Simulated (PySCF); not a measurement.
# C2HF3 (trifluoroethylene) at 6 levels

Aim: a comparison of 6 runs (HF/STO-3G, HF/3-21G, B2PLYP/def2-SVPD, wB97M-V/def2-SVPD, wB97X/def2-SVPD, SCS-MP2/def2-SVPD) of C2HF3 (trifluoroethylene). 

The results are computed with PySCF 2.14.0.

3 further runs of the same task are left out: 3 set aside as unsound or not needed. Runs told in other sessions of the task aren't counted.

**Experimental background.**

A reference work gives 0 K onsets for three dissociative photoionization channels of the gas. Formation of CHF₂⁺ + CF begins at 13.856 ± 0.007 eV, of CF⁺ + CHF₂ at 14.16 ± 0.03 eV, and of CHF⁺ + CF₂ at 14.54 ± 0.02 eV [1]. The first two channels give the same pair of fragments, which requires an atom to migrate between the carbons before the C–C bond breaks, and differ only in which fragment carries the charge, so their separation of 0.30 eV is the amount by which the ionisation energy of CF exceeds that of CHF₂. All three onsets include zero-point energy. The fragments hold less of it than the parent molecule, which places the onsets below purely electronic reaction energies by roughly 0.1–0.3 eV, more than the quoted uncertainties.

The gas-phase enthalpy of formation derived from photoionization onsets is −494.6 ± 4.8 kJ/mol at 0 K and −499.9 ± 4.8 kJ/mol at 298 K [1]. These are one determination expressed at two temperatures, not two independent results.

Reference works also give a first ionisation potential of 10.14 eV [2] and a proton affinity of 699.4 kJ/mol [3], the latter being the enthalpy released when the molecule takes up a proton.

For the magnitude of the electric dipole moment, two reference works give 1.32 D [4] and 1.40 D [5], a difference of 0.08 D, or about 6%. The higher value carries a lower accuracy grade in its source.

Sources

[1] a printed reference work, on dissociative photoionization thermochemistry of fluorinated ethenes
[2] a printed reference work, on ionization potentials of molecular species
[3] a printed reference work, on gas-phase proton affinities of small molecules
[4] a printed reference work, on electric dipole moments of small molecules
[5] a printed reference work, on selected electric dipole moments of small molecules

This is context; the session makes no direct comparison.

## Step 1: The system as given

C2HF3 has 6 atoms, charge 0, and is taken as a singlet. As SMILES, `FC=C(F)F`. The shape is that of a PBE0-D4/def2-TZVP optimisation.

Bond lengths: F1–C2 1.332 Å, C2–C3 1.320 Å, C3–F4 1.308 Å, C3–F5 1.312 Å, C2–H6 1.080 Å. Angles: F1–C2–C3 120.8°, C2–C3–F4 125.2°, C2–C3–F5 122.9°, F4–C3–F5 111.9°, F1–C2–H6 116.4°, C3–C2–H6 122.8°.

## Step 2: The energy at HF/STO-3G (run 1)

Contents of input.py:

```python
from pyscf import gto

molecule = gto.M(
    atom='''
F     -0.886000    -0.775600     1.311900
C     -0.353300     0.181600     0.553600
C      0.342700    -0.121300    -0.526600
F      0.577800    -1.334100    -0.955300
F      0.885500     0.787000    -1.303100
H     -0.524600     1.198400     0.873400
''',
    charge=0,
    basis='sto-3g',
    max_memory=1860,
    verbose=3,
)

hf = molecule.RHF()
hf.conv_tol = 1e-10
hf.kernel()
if not hf.converged:
    hf = hf.newton().run(hf.mo_coeff, hf.mo_occ)

energy = hf.e_tot
print('Final energy', energy)
```

Launch:

```console
OMP_NUM_THREADS=1 python input.py
```

The program printed:

```text
converged SCF energy = -369.44325275573
Final energy -369.4432527557298
```

Wall time 0.85 s (1 thread of Intel Xeon Platinum 8488C (Sapphire Rapids), shared host); peak memory 0.12 GiB.

## Step 3: The energy at HF/3-21G (run 2)

Contents of input.py:

```python
from pyscf import gto, scf

molecule = gto.Mole()
molecule.atom = '''
F     -1.674297    -1.465672     2.479132
C     -0.667640     0.343174     1.046152
C      0.647609    -0.229224    -0.995130
F      1.091884    -2.521084    -1.805255
F      1.673352     1.487214    -2.462502
H     -0.991350     2.264648     1.650487
'''
molecule.max_memory = 1860
molecule.verbose = 4
molecule.unit = 'bohr'
molecule.basis = '3-21g'
molecule.build()

hf = scf.RHF(molecule)
hf.conv_tol = 1e-10
hf.kernel()
if not hf.converged:
    hf = hf.newton().run(hf.mo_coeff, hf.mo_occ)

e_tot = hf.e_tot
print('E(%s) = %.9f' % ('HF', e_tot))
```

Launch:

```console
OMP_NUM_THREADS=1 python input.py
```

The program printed:

```text
PySCF version 2.14.0

[INPUT] num. atoms = 6
[INPUT] num. electrons = 40
[INPUT] charge = 0
[INPUT] spin (= nelec alpha-beta = 2S) = 0
[INPUT] symmetry False subgroup None
[INPUT] Mole.unit = bohr
[INPUT] Symbol           X                Y                Z      unit          X                Y                Z       unit  Magmom
[INPUT]  1 F     -0.885999816712  -0.775600221084   1.311900157263 AA   -1.674297000000  -1.465672000000   2.479132000000 Bohr   0.0
[INPUT]  2 C     -0.353299873099   0.181599860180   0.553599797558 AA   -0.667640000000   0.343174000000   1.046152000000 Bohr   0.0
[INPUT]  3 C      0.342699924387  -0.121300116996  -0.526600117903 AA    0.647609000000  -0.229224000000  -0.995130000000 Bohr   0.0
[INPUT]  4 F      0.577800129768  -1.334100199615  -0.955299805899 AA    1.091884000000  -2.521084000000  -1.805255000000 Bohr   0.0
[INPUT]  5 F      0.885499744247   0.786999756561  -1.303099940245 AA    1.673352000000   1.487214000000  -2.462502000000 Bohr   0.0
[INPUT]  6 H     -0.524599828046   1.198400112356   0.873400107320 AA   -0.991350000000   2.264648000000   1.650487000000 Bohr   0.0

nuclear repulsion = 173.973940276978
number of shells = 27
number of NR pGTOs = 78
number of NR cGTOs = 47
basis = 3-21g
ecp = {}

******** <class 'pyscf.scf.hf.RHF'> ********
method = RHF
initial guess = minao
damping factor = 0
level_shift factor = 0
DIIS = <class 'pyscf.scf.diis.CDIIS'>
diis_start_cycle = 1
diis_space = 8
diis_damp = 0
SCF conv_tol = 1e-10
SCF conv_tol_grad = None
SCF max_cycles = 50
direct_scf = True
direct_scf_tol = 1e-13
Set gradient conv threshold to 1e-05
Initial guess from minao.
init E= -373.331409707039
  HOMO = -0.188371029809576  LUMO = 0.166969951727147  gap/eV = 9.66932
cycle= 1 E= -372.41146137363  delta_E= 0.92  |g|= 0.749  |ddm|= 2.49
  HOMO = -0.445920449093773  LUMO = 0.088740113460787  gap/eV = 14.54885
cycle= 2 E= -372.512470238056  delta_E= -0.101  |g|= 0.429  |ddm|= 0.976
  HOMO = -0.403007444749917  LUMO = 0.165586157461235  gap/eV = 15.47222
cycle= 3 E= -372.542251971172  delta_E= -0.0298  |g|= 0.0551  |ddm|= 0.386
  HOMO = -0.390313803135145  LUMO = 0.18083687805609  gap/eV = 15.54180
cycle= 4 E= -372.543279486987  delta_E= -0.00103  |g|= 0.015  |ddm|= 0.0699
  HOMO = -0.393045877134943  LUMO = 0.178579551879881  gap/eV = 15.55472
cycle= 5 E= -372.543399922438  delta_E= -0.00012  |g|= 0.00441  |ddm|= 0.0326
  HOMO = -0.392675725421054  LUMO = 0.179072390085138  gap/eV = 15.55806
cycle= 6 E= -372.543410530589  delta_E= -1.06e-05  |g|= 0.00145  |ddm|= 0.012
  HOMO = -0.392521333071435  LUMO = 0.179251286541493  gap/eV = 15.55873
cycle= 7 E= -372.543411238608  delta_E= -7.08e-07  |g|= 0.000363  |ddm|= 0.00239
  HOMO = -0.392534564428764  LUMO = 0.179262079211377  gap/eV = 15.55938
cycle= 8 E= -372.543411302051  delta_E= -6.34e-08  |g|= 8.85e-05  |ddm|= 0.000804
  HOMO = -0.392538827028917  LUMO = 0.17925739704343  gap/eV = 15.55937
cycle= 9 E= -372.543411306523  delta_E= -4.47e-09  |g|= 2.85e-05  |ddm|= 0.00021
  HOMO = -0.39253696817979  LUMO = 0.179258426886802  gap/eV = 15.55935
cycle= 10 E= -372.543411306907  delta_E= -3.84e-10  |g|= 1.37e-05  |ddm|= 4.63e-05
  HOMO = -0.392537712114342  LUMO = 0.179257603444901  gap/eV = 15.55934
cycle= 11 E= -372.543411306988  delta_E= -8.12e-11  |g|= 1.64e-06  |ddm|= 3.35e-05
  HOMO = -0.39253747311535  LUMO = 0.179257813971589  gap/eV = 15.55934
Extra cycle  E= -372.543411306989  delta_E= -1.36e-12  |g|= 7.22e-07  |ddm|= 2.78e-06
converged SCF energy = -372.543411306989
E(HF) = -372.543411307
```

Run time: 0.85 s. Hardware: 1 thread of Intel Xeon Platinum 8488C (Sapphire Rapids), shared host; peak memory 0.11 GiB.

## Step 4: The energy at B2PLYP/def2-SVPD (run 3)

Contents of job.py:

```python
from pyscf import gto, dft, mp

mol = gto.M(
    atom='''
F   -0.886000  -0.775600   1.311900
C   -0.353300   0.181600   0.553600
C    0.342700  -0.121300  -0.526600
F    0.577800  -1.334100  -0.955300
F    0.885500   0.787000  -1.303100
H   -0.524600   1.198400   0.873400
''',
    max_memory=1860,
    basis='def2-svpd',
    charge=0,
    spin=0,
    verbose=3,
)

myscf = dft.RKS(mol, xc='0.53*HF + 0.47*B88, 0.73*LYP')
myscf.grids.level = 5
myscf.conv_tol = 1e-10
myscf.kernel()
if not myscf.converged:
    myscf = myscf.newton().run(myscf.mo_coeff, myscf.mo_occ)

pt = mp.MP2(myscf, frozen=5).run()
e_final = myscf.e_tot + 0.27 * pt.e_corr
print('PT2 part  %.8f' % (0.27 * pt.e_corr))
print('E = %.10f Eh' % e_final)
```

Launch:

```console
OMP_NUM_THREADS=1 python job.py
```

The program printed:

```text
converged SCF energy = -375.460154237873
E(RMP2) = -376.477439814354  E_corr = -1.01728557648106
E(SCS-RMP2) = -376.440076870375  E_corr = -0.97992263250249
PT2 part  -0.27466711
E = -375.7348213435 Eh
```

Wall time 21 s (1 thread of Intel Xeon Platinum 8488C (Sapphire Rapids), shared host); peak memory 0.64 GiB.

Runs 4 to 5 aren't shown in full; the table further down has their settings and results.

## Step 5: A single-point energy at SCS-MP2/def2-SVPD (run 6)

Contents of job.py:

```python
# FC=C(F)F
from pyscf import gto, scf, mp

mol = gto.M(
    atom='''
F       -0.886000      -0.775600       1.311900
C       -0.353300       0.181600       0.553600
C        0.342700      -0.121300      -0.526600
F        0.577800      -1.334100      -0.955300
F        0.885500       0.787000      -1.303100
H       -0.524600       1.198400       0.873400
''',
    verbose=3,
    max_memory=1860,
    basis='def2-svpd',
)

calc0 = scf.RHF(mol)
calc0.conv_tol = 1e-10
calc0.kernel()
if not calc0.converged:
    calc0 = calc0.newton().run(calc0.mo_coeff, calc0.mo_occ)

pt = mp.MP2(calc0, frozen=5).run()
etot = calc0.e_tot + 1.2 * pt.e_corr_os + pt.e_corr_ss / 3
print(f'total energy: {etot:.8f} hartree')
```

Launch:

```console
OMP_NUM_THREADS=1 python job.py
```

The program printed:

```text
converged SCF energy = -374.298793014538
E(RMP2) = -375.138259248007  E_corr = -0.839466233469496
E(SCS-RMP2) = -375.108177988226  E_corr = -0.809384973687821
total energy: -375.10817799 hartree
```

Run time: 4.5 s. Hardware: 1 thread of Intel Xeon Platinum 8488C (Sapphire Rapids), shared host; peak memory 0.38 GiB.

## Step 6: All runs side by side

| run | level | frozen core orbitals | integration grid | energy (Eh) | dipole moment (D) of the reference | HOMO energy (eV) | LUMO energy (eV) | wall time |
| --- | --- | --- | --- | --- | --- | --- | --- | --- |
| 1 | HF/STO-3G | – | – | -369.443253 | 0.83 | -7.60 | 8.44 | 0.85 s |
| 2 | HF/3-21G | – | – | -372.543411 | 1.69 | -10.68 | 4.88 | 0.85 s |
| 3 | B2PLYP/def2-SVPD | 5 | 5 | -375.734821 | 1.40 | -8.99 | 1.18 | 21 s |
| 4 | wB97M-V/def2-SVPD | – | 5 | -375.926284 | 1.29 | -10.06 | 1.44 | 85 s |
| 5 | wB97X/def2-SVPD | – | 5 | -375.939554 | 1.31 | -10.16 | 2.42 | 27 s |
| 6 | SCS-MP2/def2-SVPD | 5 | – | -375.108178 | 1.50 | -10.94 | 2.41 | 4.5 s |

## Step 7: Results

| quantity | value |
| --- | --- |
| run 6: total energy | -375.10818 Eh |
| run 6: dipole moment (Hartree–Fock density) | 1.50 D |
| run 6: HOMO energy (Hartree–Fock orbitals) | -10.94 eV |
| run 6: LUMO energy (Hartree–Fock orbitals) | 2.41 eV |
| run 6: HOMO–LUMO gap (Hartree–Fock orbitals) | 13.35 eV |
| run 6: correlation energy (5 core orbitals frozen) | -809.4 mEh |

Over runs 1, 2, 3, 4, 5 the dipole moment (its size) runs from 0.83 D (HF/STO-3G) to 1.69 D (HF/3-21G). Over runs 1, 2, 3, 4, 5 the HOMO–LUMO gap runs from 10.16 eV (B2PLYP/def2-SVPD) to 16.04 eV (HF/STO-3G). The two ends differ in method and basis. A double hybrid's value is that of its SCF part. Totals of different functionals can't be ranked against each other. In run 1 the basis is minimal, so the values are rough. All runs together took 2.3 min, the longest 85 s.
